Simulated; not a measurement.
**Sb: relaxing cell and atoms**

Method: DFT LDA, scalar-relativistic, plane waves, PAW.

## Step 1: The structure to begin with

The structure is trigonal, space group R-3m (No. 166). The conventional cell has a = 4.308 Å, b = 4.308 Å, c = 11.274 Å, α = 90.00°, β = 90.00°, γ = 120.00°. Around Sb (site symmetry 3m) lie 3 Sb at 2.91 Å.

Coordinates:

```cif
data_structure
_symmetry_space_group_name_H-M 'R-3m:H'
_symmetry_Int_Tables_number 166
_cell_length_a 4.3084
_cell_length_b 4.3084
_cell_length_c 11.2740
_cell_angle_alpha 90.000
_cell_angle_beta 90.000
_cell_angle_gamma 120.000
_cell_volume 181.23
loop_
_atom_site_label
_atom_site_type_symbol
_atom_site_symmetry_multiplicity
_atom_site_Wyckoff_symbol
_atom_site_fract_x
_atom_site_fract_y
_atom_site_fract_z
_atom_site_occupancy
Sb1 Sb 6 c 0.33333 0.66667 0.90016 1
```

The structure comes from the Crystallography Open Database.

## Step 2: Relaxing cell and atoms: Sb, no spin

The input, input.yaml:

```yaml
crystal:
  lattice:
    - [2.1542, 1.2437279499, 3.758]
    - [-2.1542, 1.2437279499, 3.758]
    - [0.0, -2.4874558998, 3.758]
  atoms:
    - { symbol: Sb, position: [0.23349, 0.23349, 0.23349] }
    - { symbol: Sb, position: [0.76651, 0.76651, 0.76651] }
scf:
  occupations: { method: methfessel_paxton, width: 0.1 }
output:
  forces: true
  stress: true
  eigenvalues: true
  write_density: true
  write_potential: true
  elf: true
  volumetric_format: npy
kpoints:
  mp_grid: { grid: [15, 15, 15] }
hamiltonian:
  xc: lda
relax:
  f_tol: 0.01
  adjacent_minimum: "off"
  cell: { stress_tol: 0.05 }
```

Command:

```bash
> dft run input.yaml --threads 1 --pin off --max-ram 3072MiB --backend cpu --events-out ev --progress --plain --runs-dir out
```

**Question.** How long does this run take on 1 thread of Arm Neoverse V2, shared host, and how much memory does it need?

About 99 s, with a peak of 0.59 GiB.
